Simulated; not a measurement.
# LuPO4: the cost of one run

Computed with an electronic-structure code (DFT PBE, scalar-relativistic, plane waves, PAW, unless a step's input says otherwise).

**1. Starting point**

It takes space group I4_1/amd (No. 141, tetragonal). Conventional cell: a = 6.790 Å, b = 6.790 Å, c = 5.956 Å, α = 90.00°, β = 90.00°, γ = 90.00°. Lu (site symmetry -4m2) has 8 O at 2.25 to 2.36 Å as nearest neighbours. P (site symmetry -4m2) has 4 O at 1.53 Å as nearest neighbours. O (site symmetry m) is surrounded by 1 P at 1.53 Å.

Coordinates:

```
CELL_PARAMETERS angstrom
-3.39475 3.39475 2.97800
3.39475 -3.39475 2.97800
3.39475 3.39475 -2.97800
ATOMIC_POSITIONS crystal
Lu 0.75000 0.25000 0.50000
Lu 0.00000 0.00000 0.00000
P 0.50000 0.50000 0.00000
P 0.25000 0.75000 0.50000
O 0.51900 0.34130 0.17770
O 0.09130 0.41360 0.32230
O 0.16360 0.34130 0.82230
O 0.09130 0.76900 0.67770
O 0.23100 0.90870 0.32230
O 0.65870 0.48100 0.82230
O 0.58640 0.90870 0.67770
O 0.65870 0.83640 0.17770
```

Source of the structure: the Crystallography Open Database.

(A quick probe on a coarse mesh, which set the mesh and smearing, is not shown.)

**3. Rough relaxation on the coarse mesh**

Input file input.yaml:

```yaml
crystal:
  lattice:
    - [-3.39475, 3.39475, 2.978]
    - [3.39475, -3.39475, 2.978]
    - [3.39475, 3.39475, -2.978]
  atoms:
    - { symbol: Lu, position: [0.75, 0.25, 0.5] }
    - { symbol: Lu, position: [0.0, 0.0, 0.0] }
    - { symbol: P, position: [0.5, 0.5, 0.0] }
    - { symbol: P, position: [0.25, 0.75, 0.5] }
    - { symbol: O, position: [0.519, 0.3413, 0.1777] }
    - { symbol: O, position: [0.0913, 0.4136, 0.3223] }
    - { symbol: O, position: [0.1636, 0.3413, 0.8223] }
    - { symbol: O, position: [0.0913, 0.769, 0.6777] }
    - { symbol: O, position: [0.231, 0.9087, 0.3223] }
    - { symbol: O, position: [0.6587, 0.481, 0.8223] }
    - { symbol: O, position: [0.5864, 0.9087, 0.6777] }
    - { symbol: O, position: [0.6587, 0.8364, 0.1777] }
basis:
  ecutwfc: 420
kpoints:
  mp_grid: { grid: [4, 4, 4] }
hamiltonian:
  xc: pbe
scf:
  occupations: { method: gaussian, width: 0.1 }
output:
  forces: true
  stress: true
  eigenvalues: true
relax:
  adjacent_minimum: "off"
  f_tol: 0.05
  max_steps: 80
  cell: { stress_tol: 0.5 }
```

The run is started by

```sh
$ dft run input.yaml --threads 4 --pin off --max-ram 10240MiB --backend cpu --events-out ev --progress --plain --runs-dir out
```

**Question.** How long does this run take on 4 threads of AMD EPYC 7B13 (Zen 3), shared host, and how much memory does it need?

About 12 s, with a peak of 0.67 GiB.
